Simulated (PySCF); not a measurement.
**SOF2 (thionyl fluoride): levels of theory compared**

Aim: a comparison of 3 runs (BCCD(T)/STO-3G, CCSDT(Q)/STO-3G, NEVPT2(2,2)/STO-3G) of SOF2 (thionyl fluoride). The job is set up through a Python script.

Program for the calculation: PySCF 2.14.0.

13 further runs of the same task are left out: 4 that didn't finish, 9 set aside as unsound or not needed.

**What is known from experiment.**

Rotational spectroscopy of the gas gives, in the A-reduction, $A = 8614.8$ MHz, $B = 8356.95$ MHz and $C = 4952.94$ MHz, as compiled in a reference work [4]. These constants include vibrational averaging, which usually leaves them a few tenths of a percent below those of the static equilibrium structure. That difference far exceeds the last digits quoted, so a calculation without vibrational corrections should not be judged by them.

The molecule is pyramidal, with sulfur at the apex. Compiled bond lengths are $141.2$ pm for S–O [1] and $1.585 \pm 0.005$ Å for S–F [2]. The F–S–O angle is $106.8^\circ$ [1] and the F–S–F angle $92.8 \pm 1^\circ$ [2]. A rigid molecule built from these four values, with the most abundant isotopes, reproduces the three rotational constants to roughly $0.1\,\%$. This shows that the figures are mutually consistent, but not that they are independent.

The total dipole moment is $1.63$ D, also a compiled value [3]. By symmetry it lies in the mirror plane that contains the S–O bond.

The F 1s binding energy depends most on an outside calibration. Gas-phase photoelectron spectroscopy with Mg K$\alpha$ radiation puts it at $693.6$ eV, on a scale where F 1s of CHF$_3$ lies at $694.4$ eV [5]. Any revision of that reference moves the value equally. A Hartree–Fock orbital energy omits the relaxation around the core hole and so overestimates the binding energy.

Sources

[1] a printed reference work, on bond angles and electron pair repulsion in molecules
[2] a printed reference work, on bond lengths and angles of inorganic molecules
[3] a printed reference work, on dielectric and dipole properties of inorganic substances
[4] a printed reference work, on rotational and centrifugal distortion constants of asymmetric rotors
[5] a printed reference work, on fluorine core-level binding energies from photoelectron spectroscopy

The runs below aren't set against these values.

## 1. The structure to begin with

The species is SOF2 (4 atoms), meant as a singlet with charge 0. SMILES: `O=S(F)F`. The coordinates come from a PBE0-D4/def2-TZVP relaxation.

Bond lengths: O1–S2 1.419 Å, S2–F3 1.588 Å, S2–F4 1.588 Å. Angles: O1–S2–F3 106.5°, O1–S2–F4 106.4°, F3–S2–F4 93.0°.

## 2. A single-point energy at BCCD(T)/STO-3G (run 1)

File run.py:

```python
from pyscf import gto, scf, cc
from pyscf.cc.bccd import bccd_kernel_

mol = gto.M(
    atom='''
O        0.932400       0.066600      -1.017800
S       -0.151300      -0.426200      -0.245700
F       -1.124400       0.804200       0.000400
F        0.343300      -0.444600       1.263100
''',
    verbose=3,
    basis='sto-3g',
    max_memory=1860,
)

calc0 = scf.RHF(mol)
calc0.conv_tol = 1e-10
calc0.kernel()
if not calc0.converged:
    calc0 = calc0.newton().run(calc0.mo_coeff, calc0.mo_occ)

mycc = cc.CCSD(calc0, frozen=8).run()
mycc = bccd_kernel_(mycc, diis=True)
e_t = mycc.ccsd_t()
e_final = mycc.e_tot + e_t
print('E = %.10f Eh' % e_final)
```

Run with:

```sh
$ OMP_NUM_THREADS=1 python run.py
```

The program printed:

```text
converged SCF energy = -662.83980334576
E(CCSD) = -662.9797523104061  E_corr = -0.1399489646458437
BCCD loop starts.

[... 24 lines left out ...]
CCSD converged
[... 25 lines left out ...]
CCSD converged
[... 22 lines left out ...]
CCSD converged
[... 3 lines left out ...]
******** <class 'pyscf.cc.ccsd.CCSD'> ********
CC2 = 0
CCSD nocc = 13, nmo = 16
frozen orbitals 8
max_cycle = 50
direct = 0
conv_tol = 1e-07
conv_tol_normt = 1e-05
diis_space = 6
diis_start_cycle = 0
diis_start_energy_diff = 1e+09
Init E_corr(CCSD) = -0.149894175638751
cycle = 1  E_corr(CCSD) = -0.149908914952319  dE = -1.47393136e-05  norm(t1,t2) = 0.000128266
cycle = 2  E_corr(CCSD) = -0.149903177551865  dE = 5.73740045e-06  norm(t1,t2) = 2.23051e-05
cycle = 3  E_corr(CCSD) = -0.149902958854133  dE = 2.18697731e-07  norm(t1,t2) = 1.10017e-05
cycle = 4  E_corr(CCSD) = -0.149902646926309  dE = 3.11927825e-07  norm(t1,t2) = 3.35175e-06
cycle = 5  E_corr(CCSD) = -0.149902362054064  dE = 2.84872245e-07  norm(t1,t2) = 1.0577e-06
cycle = 6  E_corr(CCSD) = -0.149902391098216  dE = -2.9044152e-08  norm(t1,t2) = 5.49201e-07
CCSD converged
E(CCSD) = -662.976756175262  E_corr = -0.1499023910982162
BCC iter:    3  E:    -662.976756175262  dE:    1.460e-06  |t1|:    5.372e-06
CCSD(T) correction = -0.0148003736109841
E = -662.9915565489 Eh
```

It took 0.76 s on 1 thread of Arm Neoverse V2, shared host; peak memory 0.1 GiB.

## 3. The energy at CCSDT(Q)/STO-3G (run 2)

File calc.py:

```python
from pyscf import gto, scf, cc

mol = gto.M(
    atom='''
O      1.761981     0.125856    -1.923363
S     -0.285916    -0.805401    -0.464306
F     -2.124808     1.519718     0.000756
F      0.648743    -0.840172     2.386913
''',
    verbose=3,
    max_memory=1860,
    spin=0,
    basis='sto-3g',
    unit='bohr',
)

myscf = scf.RHF(mol)
myscf.conv_tol = 1e-10
myscf.kernel()
if not myscf.converged:
    myscf = myscf.newton().run(myscf.mo_coeff, myscf.mo_occ)

mycc = cc.CCSDT(myscf, frozen=8)
mycc.kernel()
e_bracket, e_q = mycc.ccsdt_q()
energy = mycc.e_tot + e_q
print('E(%s) = %.9f' % ('CCSDT(Q)', energy))
```

Run with:

```sh
$ OMP_NUM_THREADS=1 python calc.py
```

The program printed:

```text
converged SCF energy = -662.839803427782
_make_eris_incore_RCCSDT

WARN: A large `blksize` is being used, which may cause large memory consumption
      for storing contraction intermediates. If memory is sufficient, consider using
      `pyscf.cc.rccsdt_highm.RCCSDT` instead.

RCCSDT converged
E(RCCSDT) = -662.9927864591581   E_corr = -0.1529830313764275
E_corr(same-spin) = -0.0267904716918998
E_corr(oppo-spin) = -0.126192559684528
_make_eris_incore_RCCSDT
E(CCSDT(Q)) = -662.993235047
```

It took 5.7 s on 1 thread of Arm Neoverse V2, shared host; peak memory 0.1 GiB.

## 4. A single-point energy at NEVPT2(2,2)/STO-3G (run 3)

File input.py:

```python
import numpy
from pyscf import gto, scf, mp, mcscf, mrpt

mol = gto.M(
    atom=[
    ('O', (0.932400, 0.066600, -1.017800)),
    ('S', (-0.151300, -0.426200, -0.245700)),
    ('F', (-1.124400, 0.804200, 0.000400)),
    ('F', (0.343300, -0.444600, 1.263100)),
],
    verbose=3,
    max_memory=1860,
    spin=0,
    basis='sto-3g',
)

hf = mol.RHF()
hf.conv_tol = 1e-10
hf.kernel()
if not hf.converged:
    hf = hf.newton().run(hf.mo_coeff, hf.mo_occ)

pt = mp.MP2(scf.addons.convert_to_uhf(hf)).run()
noons, natorbs = mcscf.addons.make_natural_orbitals(pt)
print('natural occupations', numpy.round(noons[:40], 4))
cas = mcscf.CASSCF(hf, 2, 2)
cas.fix_spin_(ss=0.0)
cas.natorb = True
cas.kernel(natorbs)
e_pt2 = mrpt.NEVPT(cas).kernel()
e_final = cas.e_tot + e_pt2
print('E(%s) = %.9f' % ('NEVPT2', e_final))
```

Run with:

```sh
$ OMP_NUM_THREADS=1 python input.py
```

The program printed:

```text
converged SCF energy = -662.83980334576
E(UMP2) = -662.958266525151  E_corr = -0.118463179390638
E(SCS-UMP2) = -662.962614012926  E_corr = -0.122810667165792
natural occupations [2.     2.     2.     2.     2.     2.     2.     2.     1.9994 1.9994
 1.9989 1.9987 1.9986 1.9973 1.997  1.9964 1.9901 1.9846 1.9766 1.9724
 1.9611 0.0559 0.0444 0.0293]
CASSCF energy = -662.854020534393
CASCI E = -662.854020534393  E(CI) = -1.22802698486726  S^2 = 0.0000000
Sr    (-1)',   E = -0.00000000002294
Si    (+1)',   E = -0.00000000222038
Sijrs (0)  ,   E = -0.03780460580239
Sijr  (+1) ,   E = -0.02110911472626
Srsi  (-1) ,   E = -0.00444294385411
Srs   (-2) ,   E = -0.00115581783825
Sij   (+2) ,   E = -0.00613206029718
Sir   (0)' ,   E = -0.03884502609211
Nevpt2 Energy = -0.109489570853620
E(NEVPT2) = -662.963510105
```

Wall time 0.96 s (1 thread of Arm Neoverse V2, shared host); peak memory 0.12 GiB.

## 5. Overview of the runs

```csv
run,level,frozen core orbitals,active selection,energy (Eh),correlation energy (mEh),wall time
1,BCCD(T)/STO-3G,8,–,-662.991557,-151.8,0.76 s
2,CCSDT(Q)/STO-3G,8,–,-662.993235,-153.4,5.7 s
3,"NEVPT2(2,2)/STO-3G",–,mp2 natural orbitals,-662.963510,–,0.96 s
```

## 6. Outcome

| quantity | value |
| --- | --- |
| run 3: total energy | -662.96351 Eh |
| run 3: dipole moment (Hartree–Fock density) | 2.37 D |
| run 3: HOMO energy (Hartree–Fock orbitals) | -7.81 eV |
| run 3: LUMO energy (Hartree–Fock orbitals) | 9.02 eV |
| run 3: HOMO–LUMO gap (Hartree–Fock orbitals) | 16.83 eV |

In runs 1, 2, 3 the basis is minimal, so the values are rough. All runs together took 7.4 s, the longest 5.7 s.
